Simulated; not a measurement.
**AsF3 (arsenic trifluoride) at HF/cc-pVDZ**

Aim: the energy change on altering one bond length of AsF3 (arsenic trifluoride) at HF/cc-pVDZ, from 2 runs. 

The results are computed with an electronic-structure code.

33 further runs of the same task are left out: 3 that didn't finish, 30 set aside as unsound or not needed.

**What is known from experiment.**

Arsenic trifluoride is a pyramidal molecule of C₃ᵥ symmetry. The values below are for the gas and are taken from reference works.

The As–F bond length is given as 1.706 Å [8], as 1.710 Å from electron diffraction and microwave work [7], and, in an older value, as 1.712 ± 0.005 Å [9]. The F–As–F angle is given as 95.8° [5], 95.9°, again from electron diffraction and microwave work [7], and 96.2° [6]. These values span 0.006 Å and 0.4°. A rotational constant of 0.1961011 cm⁻¹ is listed [10]; its size matches B, for rotation about an axis perpendicular to the threefold axis. Arsenic and fluorine each have a single stable isotope, so it refers to one isotopologue.

The vibrational frequencies are 738.5 cm⁻¹ for the symmetric stretch ν₁ (A₁), 336.8 cm⁻¹ for the symmetric bend ν₂ (A₁), 698.8 cm⁻¹ for the degenerate stretch ν₃ (E) and 262.0 cm⁻¹ for the degenerate bend ν₄ (E) [4]. Anharmonicity places observed stretching fundamentals below the harmonic frequencies, here by roughly 1%, which is far more than the last quoted digit.

The electric dipole moment is 2.59 ± 0.05 D [3]. In the ultraviolet photoelectron spectrum the first band, assigned to ionisation from an a₁ orbital, has a vertical energy of 13.00 eV [11].

The enthalpy of formation of the gas from the elements is −187.80 kcal/mol at 298 K and −186.82 kcal/mol at 0 K [2]. An older compilation gives −218.3 kcal/mol at 25 °C [1]; this is about 30 kcal/mol more negative than the usual value, near −188 kcal/mol, and is doubtful. Zero-point energy is greater in the molecule than in the elements from which it forms, so a static reaction energy should be more negative than the 0 K enthalpy, by roughly 2 kcal/mol.

Sources

[1] a printed reference work, on standard heats of formation of inorganic compounds
[2] a printed reference work, on standard thermochemical data for arsenic and barium compounds
[3] a printed reference work, on gas-phase electric dipole moments of inorganic molecules
[4] a printed reference work, on vibrational frequencies of pyramidal inorganic molecules and ions
[5] a printed reference work, on bond angles and electron pair repulsion in molecules
[6] a printed reference work, on shapes of AB3 molecules and bond angles
[7] a printed reference work, on gas-phase structures of small inorganic molecules
[8] a printed reference work, on bond lengths and angles of gas-phase molecules
[9] a printed reference work, on bonding and structure of organoarsenic and organoantimony compounds
[10] a printed reference work, on rotational constants and geometries of four-atomic molecules
[11] a printed reference work, on ultraviolet photoelectron ionization energies of small molecules

This is context; the session makes no direct comparison.

## Step 1: The molecule

AsF3: 4 atoms, total charge 0, spin state singlet. SMILES: `F[As](F)F`. The shape is that of a PBE0-D4/def2-TZVP optimisation.

Bond lengths: F1–As2 1.715 Å, As2–F3 1.715 Å, As2–F4 1.715 Å. Angles: F1–As2–F3 95.9°, F1–As2–F4 95.9°, F3–As2–F4 95.9°.

## Step 2: The energy at HF/cc-pVDZ

File molecule.yaml:

```yaml
crystal:
  periodic: [false, false, false]
  atoms:
    - symbol: F
      position_ang: [-0.445870, 0.395590, 1.362650]
    - symbol: As
      position_ang: [-0.461950, -0.457240, -0.125630]
    - symbol: F
      position_ang: [1.203970, -0.865930, -0.112740]
    - symbol: F
      position_ang: [-0.296160, 0.927580, -1.124280]
basis:
  gaussian: {orbitals: cc-pVDZ}
hamiltonian: {xc: hf}
output: {orbitals: {seedname: orbitals}}
accuracy: high
```

The run is started by

```bash
$ dft run molecule.yaml --threads 1 --pin off --max-ram 3480MiB --events-out events.jsonl --progress --plain --runs-dir runs
```

Standard output:

```text
Warning: RAYON_NUM_THREADS=1 ignored (pool sized by the plan → 1); use --threads N
Functional definition: HF
  name "HF"
  exchange = exact_x
  correlation = 0
1414 factors; integrals over basis functions are off by at most 4.5e-9 eV
mean field evaluation 1: about -68910.9678 eV, gradient 4.1e1 eV
mean field evaluation 2: about -68911.1958 eV, gradient 4.2e1 eV
mean field evaluation 4: about -68914.2671 eV, gradient 2.0e0 eV
mean field evaluation 8: about -68914.3152 eV, gradient 1.9e-1 eV
mean field evaluation 16: about -68914.3155 eV, gradient 3.4e-7 eV
mean field -68914.31550320 eV, -2532.5543829417 hartree, gradient 2.0e-8 eV, S^2 0.000000; 0 other end points of the search recorded, 0 dependent functions left out
reference -68914.31550320 eV, -2532.5543829417 hartree; 30, 30 occupied and 39, 39 virtual orbitals, 1414 factors
Total energy: -68914.31550320 eV, -2532.5543829417 hartree
```

Wall time 1.6 s (1 thread of Arm Neoverse V2, shared host); peak memory 0.17 GiB.

## Step 3: The distorted shape

File job.yaml:

```yaml
crystal:
  periodic: [false, false, false]
  atoms:
    - {symbol: F, position_ang: [-0.443458, 0.523517, 1.585896]}
    - {symbol: As, position_ang: [-0.461950, -0.457240, -0.125630]}
    - {symbol: F, position_ang: [1.203970, -0.865930, -0.112740]}
    - {symbol: F, position_ang: [-0.296160, 0.927580, -1.124280]}
basis:
  gaussian: {orbitals: cc-pVDZ}
hamiltonian: {xc: hf}
accuracy: high
output: {orbitals: {seedname: orbitals}}
```

The run is started by

```bash
$ dft run job.yaml --threads 1 --pin off --max-ram 3480MiB --events-out events.jsonl --progress --plain --runs-dir runs
```

Standard output:

```text
Warning: RAYON_NUM_THREADS=1 ignored (pool sized by the plan → 1); use --threads N
[... 4 set-up lines as earlier in the session ...]
1400 factors; integrals over basis functions are off by at most 4.5e-9 eV
mean field evaluation 1: about -68909.4338 eV, gradient 4.5e1 eV
mean field evaluation 2: about -68909.6345 eV, gradient 4.5e1 eV
mean field evaluation 4: about -68913.4986 eV, gradient 2.4e0 eV
mean field evaluation 8: about -68913.5669 eV, gradient 4.9e-1 eV
mean field evaluation 16: about -68913.5683 eV, gradient 1.7e-6 eV
mean field -68913.56831816 eV, -2532.5269243981 hartree, gradient 4.2e-8 eV, S^2 0.000000; 0 other end points of the search recorded, 0 dependent functions left out
reference -68913.56831816 eV, -2532.5269243981 hartree; 30, 30 occupied and 39, 39 virtual orbitals, 1400 factors
Total energy: -68913.56831816 eV, -2532.5269243981 hartree
```

It took 1.6 s on 1 thread of Arm Neoverse V2, shared host; peak memory 0.17 GiB.

## Step 4: What came out

At HF/cc-pVDZ:

| quantity | value |
| --- | --- |
| first shape: total energy | -2532.55438 Eh |
| first shape: HOMO energy | -13.20 eV |
| first shape: LUMO energy | 2.85 eV |
| first shape: HOMO–LUMO gap | 16.05 eV |
| distorted shape: total energy | -2532.52692 Eh |
| distorted shape: HOMO energy | -13.53 eV |
| distorted shape: LUMO energy | 1.65 eV |
| distorted shape: HOMO–LUMO gap | 15.18 eV |
| energy change with the F1–As2 bond stretched from 1.715 to 1.973 Å | 0.747 eV |

**Reading.** With the F1–As2 bond stretched from 1.715 to 1.973 Å the energy rises by 0.75 eV (17.2 kcal/mol). The first shape isn't relaxed at this level, so the change isn't measured from a minimum.
